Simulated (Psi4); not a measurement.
# KBr (SMILES [K][Br]): B2PLYP/3-21G (density fitting, density fitting for correlation, sweep point 2)

Aim: the vertical singlet–triplet gap of KBr at B2PLYP/3-21G (density fitting, density fitting for correlation, sweep point 2), from 2 runs. 

The results are computed with Psi4 1.11.

4 further runs of the same task are left out: 4 for a known fault of the program.

**What is known from experiment.**

Q: How long is the bond?
A: The equilibrium K–Br separation is given as 0.282 nm in a reference work [3]. This applies to the isolated molecule, not to the crystal.

Q: How much energy is needed to break it?
A: Reference works give 3.97 eV [3], 91.5 kcal/mol [4] and 378.7 kJ/mol [2]. The first two agree within rounding, and the third is lower by about 4 kJ/mol, or 0.04 eV. Spin–orbit coupling matters more than this spread: it lowers the ground level of the free bromine atom by about 0.15 eV, so a calculation that omits it gives a dissociation energy too high by about that amount.

Q: How large is the dipole moment?
A: Two compiled magnitudes are 10.63 D [5] and 10.41 D [6]. The second is an older value, and later measurements support the first.

Q: Does the molecule bind an extra electron?
A: Yes. The compiled electron affinity of the neutral molecule is 0.642 ± 0.01 eV [1], so the anion is stable against loss of the electron.

Q: What is known of the field gradient at the bromine nucleus?
A: The quadrupole coupling constant of ⁷⁹Br has a magnitude of 10.244 MHz in a 1955 compilation [7]. Comparing it with a computed field gradient also requires the nuclear quadrupole moment of ⁷⁹Br.

Sources

[1] a printed reference work, on electron affinities of molecules and radicals
[2] a printed reference work, on melting points, boiling points and bond dissociation energies
[3] a printed reference work, on ionic bonding in diatomic molecules
[4] a printed reference work, on polar covalence and bond energies of gaseous halides
[5] a printed reference work, on molecular shape, bond polarity and dipole moments
[6] a printed reference work, on bond lengths and dipole moments of small molecules
[7] a printed reference work, on nuclear quadrupole coupling in diatomic halides

The runs below aren't set against these values.

**1. The system as given**

The species is KBr (2 atoms), meant as a singlet with charge 0. As SMILES, `[K][Br]`. Geometry: relaxed at PBE0-D4/def2-TZVP.

Bond lengths: K1–Br2 2.848 Å.

**2. A single-point energy at B2PLYP/3-21G (density fitting, density fitting for correlation, sweep point 2)**

The input, calc.in:

```
memory 1600 MB

molecule {
  K      1.227000    -0.459700     0.613400
  Br    -1.197500     0.399500    -0.609300
  symmetry c1
}

set basis 3-21G
set puream true
set scf_type df
set dft_radial_points 99
set dft_spherical_points 590
set num_frozen_docc 14

energy_value, wavefunction = energy('b2plyp', return_wfn=True)
```

Command:

```
psi4 -i calc.in -o calc.out -n 1
```

calc.out:

```text
[...]
  Running in c1 symmetry.
[...]
  Nuclear repulsion =  123.558984027660927
[...]
  Multiplicity = 1
[...]
  Nalpha       = 27
  Nbeta        = 27
[...]
    Number of basis functions: 39
[...]
   @DF-RKS iter   1: -3157.91473907212321   -1.60125e+00   1.34172e-02 DIIS/ADIIS
[...]
   @DF-RKS iter   6: -3158.08111865752380   -5.30864e-07   9.66305e-07 DIIS
[...]
    Orbital Energies [Eh]
    ---------------------
    Doubly Occupied:
       1A   -482.419977     2A   -130.476121     3A    -63.055646
       4A    -56.485430     5A    -56.484924     6A    -56.484924
       7A    -13.703301     8A    -10.897670     9A    -10.897670
      10A    -10.897244    11A     -8.942197    12A     -6.641244
      13A     -6.638881    14A     -6.638881    15A     -2.583059
      16A     -2.582374    17A     -2.582374    18A     -2.580466
      19A     -2.580462    20A     -1.562943    21A     -0.860128
      22A     -0.860128    23A     -0.859922    24A     -0.705100
      25A     -0.231110    26A     -0.220610    27A     -0.220610
[...]
  @DF-RKS Final Energy: -3158.08111865752380
   => Energetics <=
    Nuclear Repulsion Energy =            123.5589840276609266
    One-Electron Energy =               -4643.1865361027776089
    Two-Electron Energy =                1420.9098406354751205
    DFT Exchange-Correlation Energy =     -59.3634072178819210
    Empirical Dispersion Energy =           0.0000000000000000
    VV10 Nonlocal Energy =                  0.0000000000000000
    Total Energy =                      -3158.0811186575238025
[...]
 Multipole Moments:
 ------------------------------------------------------------------------------------
     Multipole            Electronic (a.u.)      Nuclear  (a.u.)        Total (a.u.)
 ------------------------------------------------------------------------------------
 L = 1.  Multiply by 2.5417464519 to convert [e a0] to [Debye]
 Dipole X            :         -0.0000000            0.0000000           -0.0000000
 Dipole Y            :          0.0000000            0.0000000            0.0000000
 Dipole Z            :         -1.7397793            6.1963981            4.4566188
 Magnitude           :                                                    4.4566188
[...]
```

Run time: 2.5 s. Hardware: 1 thread of AMD EPYC 9R14 (Zen 4), shared host; peak memory 0.3 GiB.

**3. The triplet**

The input, calc.inp:

```
memory 1600 MB

molecule mol {
  0 3
  K      1.227000    -0.459700     0.613400
  Br    -1.197500     0.399500    -0.609300
  symmetry c1
}

set {
  basis                3-21G
  reference            uks
  puream               true
  scf_type             df
  dft_radial_points    99
  dft_spherical_points 590
  num_frozen_docc      14
  maxiter              150
}

energy('b2plyp')
```

Command:

```
psi4 -n 1 calc.inp calc.out
```

calc.out:

```text
[...]
  Running in c1 symmetry.
[...]
  Nuclear repulsion =  123.558984027660927
[...]
  Multiplicity = 3
[...]
  Nalpha       = 28
  Nbeta        = 26
[...]
    Number of basis functions: 39
[...]
   @DF-UKS iter   1: -3157.91199261558313   -1.59851e+00   8.34513e-03 ADIIS/DIIS
[...]
   @DF-UKS iter   6: -3157.95525075867590   -1.74161e-07   5.38254e-07 DIIS
[...]
   @S^2 Observed:                2.000194371E+00
[...]
    Orbital Energies [Eh]
    ---------------------
    Alpha Occupied:
       1A   -482.639216     2A   -130.447460     3A    -63.274148
       4A    -56.709212     5A    -56.701997     6A    -56.701678
       7A    -13.676017     8A    -10.869758     9A    -10.869675
      10A    -10.869648    11A     -9.162530    12A     -6.875195
      13A     -6.853500    14A     -6.852124    15A     -2.811674
      16A     -2.806832    17A     -2.805866    18A     -2.790341
      19A     -2.790325    20A     -1.539513    21A     -0.932725
      22A     -0.835041    23A     -0.834472    24A     -0.834331
      25A     -0.456386    26A     -0.412967    27A     -0.405129
      28A     -0.111243
    Alpha Virtual:
[...]
  @DF-UKS Final Energy: -3157.95525075867590
   => Energetics <=
    Nuclear Repulsion Energy =            123.5589840276609266
    One-Electron Energy =               -4636.1961605217948090
    Two-Electron Energy =                1413.9680449325353493
    DFT Exchange-Correlation Energy =     -59.2861191970774328
    Empirical Dispersion Energy =           0.0000000000000000
    VV10 Nonlocal Energy =                  0.0000000000000000
    Total Energy =                      -3157.9552507586763568
[...]
 Multipole Moments:
 ------------------------------------------------------------------------------------
     Multipole            Electronic (a.u.)      Nuclear  (a.u.)        Total (a.u.)
 ------------------------------------------------------------------------------------
 L = 1.  Multiply by 2.5417464519 to convert [e a0] to [Debye]
 Dipole X            :          0.0000000            0.0000000            0.0000000
 Dipole Y            :         -0.0000000            0.0000000           -0.0000000
 Dipole Z            :         -7.2097648            6.1963981           -1.0133668
 Magnitude           :                                                    1.0133668
[...]
```

Wall time 2.8 s (1 thread of AMD EPYC 9R14 (Zen 4), shared host); peak memory 0.3 GiB.

**4. Summary of results**

At B2PLYP/3-21G (density fitting, density fitting for correlation, sweep point 2), 14 core orbitals frozen:

```
                                                         quantity           value
                                            singlet: total energy  -3158.09254 Eh
                       singlet: HOMO energy (SCF part's orbitals)        -6.00 eV
                       singlet: LUMO energy (SCF part's orbitals)        -1.27 eV
                     singlet: HOMO–LUMO gap (SCF part's orbitals)         4.73 eV
                                            triplet: total energy  -3157.96270 Eh
triplet: HOMO energy (SCF part's orbitals) (highest over α and β)        -3.03 eV
                                                    triplet: ⟨S²⟩           2.000
                 vertical energy of the triplet above the singlet        3.533 eV
```

At this shape the triplet lies 3.53 eV (81 kcal/mol) above the singlet.
